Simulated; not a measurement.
# PF3 (phosphorus trifluoride) at 3 levels

Wanted: a comparison of 3 runs (B3LYP/6-311+G**, PBE-QIDH/6-311+G**, RPA@PBE/6-311+G**) of PF3 (phosphorus trifluoride). 

The results are computed with an electronic-structure code.

38 further runs of the same task are left out: 6 that didn't finish, 32 set aside as unsound or not needed.

**What is known from experiment.**

These values describe the free PF₃ molecule in the gas phase, a pyramidal symmetric top, and all come from reference works. The rotational constant for the axes perpendicular to the symmetry axis (A = B) is 7819.9 MHz, compiled from rotational spectroscopy [5]. Another compilation gives 0.260847 cm⁻¹ [4], which on conversion agrees to about 0.1 MHz.

All four fundamentals appear in two compilations each. The symmetric stretch ν₁ (A₁) is put at 893.2 cm⁻¹ [2] and 892 cm⁻¹ [3], and the symmetric bend ν₂ (A₁) at 486.5 cm⁻¹ [2] and 487 cm⁻¹ [3]. The degenerate stretch ν₃ (E) is put at 858.4 cm⁻¹ [2] and 860 cm⁻¹ [1], and the degenerate bend ν₄ (E) at 345.6 cm⁻¹ [2] and 344 cm⁻¹ [1]. Within each pair the difference is below 2 cm⁻¹. Because these are observed fundamentals, harmonic wavenumbers calculated for the static molecule should lie higher, by roughly 10 cm⁻¹ for the stretches.

The dipole moment is given as 1.03 D [9] and 1.0 D [7]. For the geometry, one work gives a P–F length of 157 pm and an F–P–F angle of 97.7° [6]. Another gives a length of 1.56 Å, from gas electron diffraction or microwave work [8].

The first ionisation energy is 12.30 eV [13]. This matches the vertical energy usually reported for PF₃; the adiabatic energy is lower. The electron affinity is given as −1 eV [13], the negative sign meaning that the anion lies above the neutral molecule and a free electron.

The enthalpy of formation is less settled. The standard value for the gas is given as −958.4 kJ/mol [10], whereas other compilations have about −919 kJ/mol. A value of −944.8 kJ/mol, derived from the reaction of CaF₂ with PCl₃ [12], is 13.6 kJ/mol less negative than the first. An older value for the ideal gas, formed from the elements at 0 K, is −224.0 ± 0.9 kcal/mol [11]. Any comparison must use the same reference form of phosphorus, since red phosphorus lies below white by roughly 18 kJ/mol per mole of atoms.

Three geometric values are doubtful. A P–F length of 1.54 Å [7] is an old value and is short against the usual 1.57 Å. The accompanying F–P–F angle of 104° [7] is also old and is clearly too wide, the usual angle being about 97.8°. An angle of 96.9°, from gas electron diffraction or microwave work [8], is much closer but still slightly low, and later gas-phase work favours the larger angle.

Sources

[1] a printed reference work, on vibrational frequencies and rotational constants of small molecules
[2] a printed reference work, on vibrational frequencies of pyramidal inorganic molecules and ions
[3] a printed reference work, on rotational constants, vibrational frequencies and rotation barriers of molecules
[4] a printed reference work, on rotational constants and geometries of four-atomic molecules
[5] a printed reference work, on rotational energy levels of symmetric rotor molecules
[6] a printed reference work, on bonding and geometry of period 3 fluorides
[7] a printed reference work, on dipole moments and bond data of small molecules
[8] a printed reference work, on shapes of AB3 molecules and bond angles
[9] a printed reference work, on dielectric and dipole properties of inorganic substances
[10] a printed reference work, on standard thermodynamic properties of inorganic substances
[11] a printed reference work, on enthalpies of formation of small gas molecules
[12] a printed reference work, on thermochemistry and electrode potentials of phosphorus compounds
[13] a printed reference work, on absolute electronegativity and hardness of atoms and ligands

This is context; the session makes no direct comparison.

**1. The structure to begin with**

PF3: 4 atoms, total charge 0, spin state singlet. As SMILES, `FP(F)F`. The P2–F4 distance was set to 2.357 Å, away from the relaxed value. At this shape a bond of the SMILES string is far longer than usual.

Bond lengths: F1–P2 1.572 Å, P2–F3 1.572 Å. Angles: F1–P2–F3 97.6°. A long bond or contact: P2–F4 2.357 Å.

**2. The energy at B3LYP/6-311+G(d,p) (run 1)**

File input.yaml:

```yaml
basis:
  gaussian: {orbitals: 6-311+G_st__st_-spherical.json}
crystal:
  periodic: [false, false, false]
  atoms:
    - symbol: F
      position_ang: [0.423128, -1.028519, 1.435680]
    - symbol: P
      position_ang: [-0.708772, -0.050719, 0.953480]
    - symbol: F
      position_ang: [-1.473172, -1.061819, 0.024280]
    - symbol: F
      position_ang: [0.525000, 1.045200, -0.730000]
hamiltonian: {xc: {name: B3LYP}}
accuracy: high
output: {orbitals: {seedname: orbitals}}
```

The basis set 6-311+G** is read from a file made from the Basis Set Exchange's data (not shown).

Command:

```sh
$ dft run input.yaml --threads 1 --pin off --max-ram 3480MiB --events-out events.jsonl --progress --plain --runs-dir runs
```

Log:

```text
Warning: RAYON_NUM_THREADS=1 ignored (pool sized by the plan → 1); use --threads N
Functional definition: B3LYP
  name "B3LYP"
  parameter a0 = 0.2
  parameter ax = 0.72
  parameter ac = 0.81
  exchange = (1 - a0 - ax)*slater_x + ax*b88_x + a0*exact_x
  correlation = (1 - ac)*vwn_rpa_c + ac*lyp_c
1698 factors; integrals over basis functions are off by at most 1.6e-8 eV
mean field evaluation 1: about -17434.9496 eV, gradient 6.6e1 eV
mean field evaluation 2: about -17177.4962 eV, gradient 2.5e2 eV
mean field evaluation 4: about -17441.7994 eV, gradient 2.1e1 eV
mean field evaluation 8: about -17442.3347 eV, gradient 4.1e-1 eV
mean field evaluation 16: about -17442.4357 eV, gradient 3.3e-4 eV
mean field -17442.43568455 eV, -640.9976884996 hartree, gradient 8.0e-8 eV, S^2 0.000000; 0 other end points of the search recorded, 0 dependent functions left out
reference -17442.43572441 eV, -640.9976899645 hartree; 21, 21 occupied and 75, 75 virtual orbitals, 1698 factors
Total energy: -17442.43572441 eV, -640.9976899645 hartree
```

It took 5.4 s on 1 thread of Arm Neoverse V1, shared host; peak memory 0.26 GiB.

**3. A single-point energy at PBE-QIDH/6-311+G(d,p) (run 2)**

File molecule.yaml:

```yaml
crystal:
  periodic: [false, false, false]
  atoms:
    - symbol: F
      position_ang: [0.423128, -1.028519, 1.435680]
    - symbol: P
      position_ang: [-0.708772, -0.050719, 0.953480]
    - symbol: F
      position_ang: [-1.473172, -1.061819, 0.024280]
    - symbol: F
      position_ang: [0.525000, 1.045200, -0.730000]
basis:
  gaussian:
    orbitals: 6-311+G_st__st_-spherical.json
hamiltonian:
  xc: {name: PBE-QIDH}
correlation:
  frozen_orbitals: {F: 1, P: 5}
accuracy: high
output:
  orbitals: {seedname: orbitals}
```

The basis set 6-311+G** is read from a file made from the Basis Set Exchange's data (not shown).

Command:

```sh
$ dft run molecule.yaml --threads 1 --pin off --max-ram 3480MiB --events-out events.jsonl --progress --plain --runs-dir runs
```

Log, cut to the lines that bear on the results:

```text
Warning: RAYON_NUM_THREADS=1 ignored (pool sized by the plan → 1); use --threads N
Functional definition: PBE-QIDH
  name "PBE-QIDH"
[...]
1698 factors; integrals over basis functions are off by at most 1.6e-8 eV
[...]
mean field -17417.30691008 eV, -640.0742230707 hartree, gradient 1.6e-8 eV, S^2 0.000000; 0 other end points of the search recorded, 0 dependent functions left out; unrestricted orbitals would lower it
8 core orbitals not correlated: weight in the atoms' cores, before any rotation towards them, 1.000 or more for the frozen orbitals, at most 0.000 for the correlated occupied ones
reference -17417.30691196 eV, -640.0742231400 hartree; 13, 13 occupied and 75, 75 virtual orbitals, 1698 factors
second order -23.59832545 eV of doubles, -0.00000000 eV of singles
Total energy: -17425.17302045 eV, -640.3632972949 hartree
```

Run time: 8.1 s. Hardware: 1 thread of Arm Neoverse V1, shared host; peak memory 0.29 GiB.

**4. A single-point energy at RPA@PBE/6-311+G(d,p) (run 3)**

File in.yaml:

```yaml
crystal:
  periodic: [false, false, false]
  atoms:
    - {symbol: F, position_ang: [0.423128, -1.028519, 1.435680]}
    - {symbol: P, position_ang: [-0.708772, -0.050719, 0.953480]}
    - {symbol: F, position_ang: [-1.473172, -1.061819, 0.024280]}
    - {symbol: F, position_ang: [0.525000, 1.045200, -0.730000]}
basis:
  gaussian:
    orbitals: 6-311+G_st__st_-spherical.json
hamiltonian:
  xc: {name: PBE}
correlation:
  method: rpa
  frozen_orbitals: {F: 1, P: 5}
accuracy: high
```

The basis set 6-311+G** is read from a file made from the Basis Set Exchange's data (not shown).

Command:

```sh
$ dft run in.yaml --threads 1 --pin off --max-ram 3480MiB --events-out events.jsonl --progress --plain --runs-dir runs
```

Log, cut to the lines that bear on the results:

```text
Warning: RAYON_NUM_THREADS=1 ignored (pool sized by the plan → 1); use --threads N
Functional definition: PBE
  name "PBE"
[...]
1698 factors; integrals over basis functions are off by at most 1.6e-8 eV
[...]
mean field -17430.44405055 eV, -640.5570040783 hartree, gradient 2.1e-8 eV, S^2 0.000000; 2 other end points of the search recorded, 0 dependent functions left out
8 core orbitals not correlated: weight in the atoms' cores, before any rotation towards them, 1.000 or more for the frozen orbitals, at most 0.000 for the correlated occupied ones
reference -17388.88890404 eV, -639.0298806111 hartree; 13, 13 occupied and 75, 75 virtual orbitals, 1698 factors
Total energy: -17419.84216570 eV, -640.1673919963 hartree
```

Wall time 11 s (1 thread of Arm Neoverse V1, shared host); peak memory 0.37 GiB.

**5. All runs side by side**

```tsv
run	level	frozen core orbitals	energy (Eh)	HOMO energy (eV)	LUMO energy (eV)	HOMO–LUMO gap (eV)	wall time
1	B3LYP/6-311+G**	–	-640.997690	-9.16	-4.38	4.78	5.4 s
2	PBE-QIDH/6-311+G**	8	-640.363297	-11.90	-2.43	9.47	8.1 s
3	RPA@PBE/6-311+G**	8	-640.167392	–	–	–	11 s
```

**6. Results**

| quantity | value |
| --- | --- |
| run 3: total energy | -640.16739 Eh |
| run 3: RPA correlation energy (valence) | -1137.5 mEh |

In words: Totals of different functionals can't be ranked against each other. In run 2 the log says that unrestricted orbitals would lower the reference, so the values rest on an unstable closed-shell determinant (other closed-shell runs at this shape may share the fault). All runs together took 24 s, the longest 11 s.
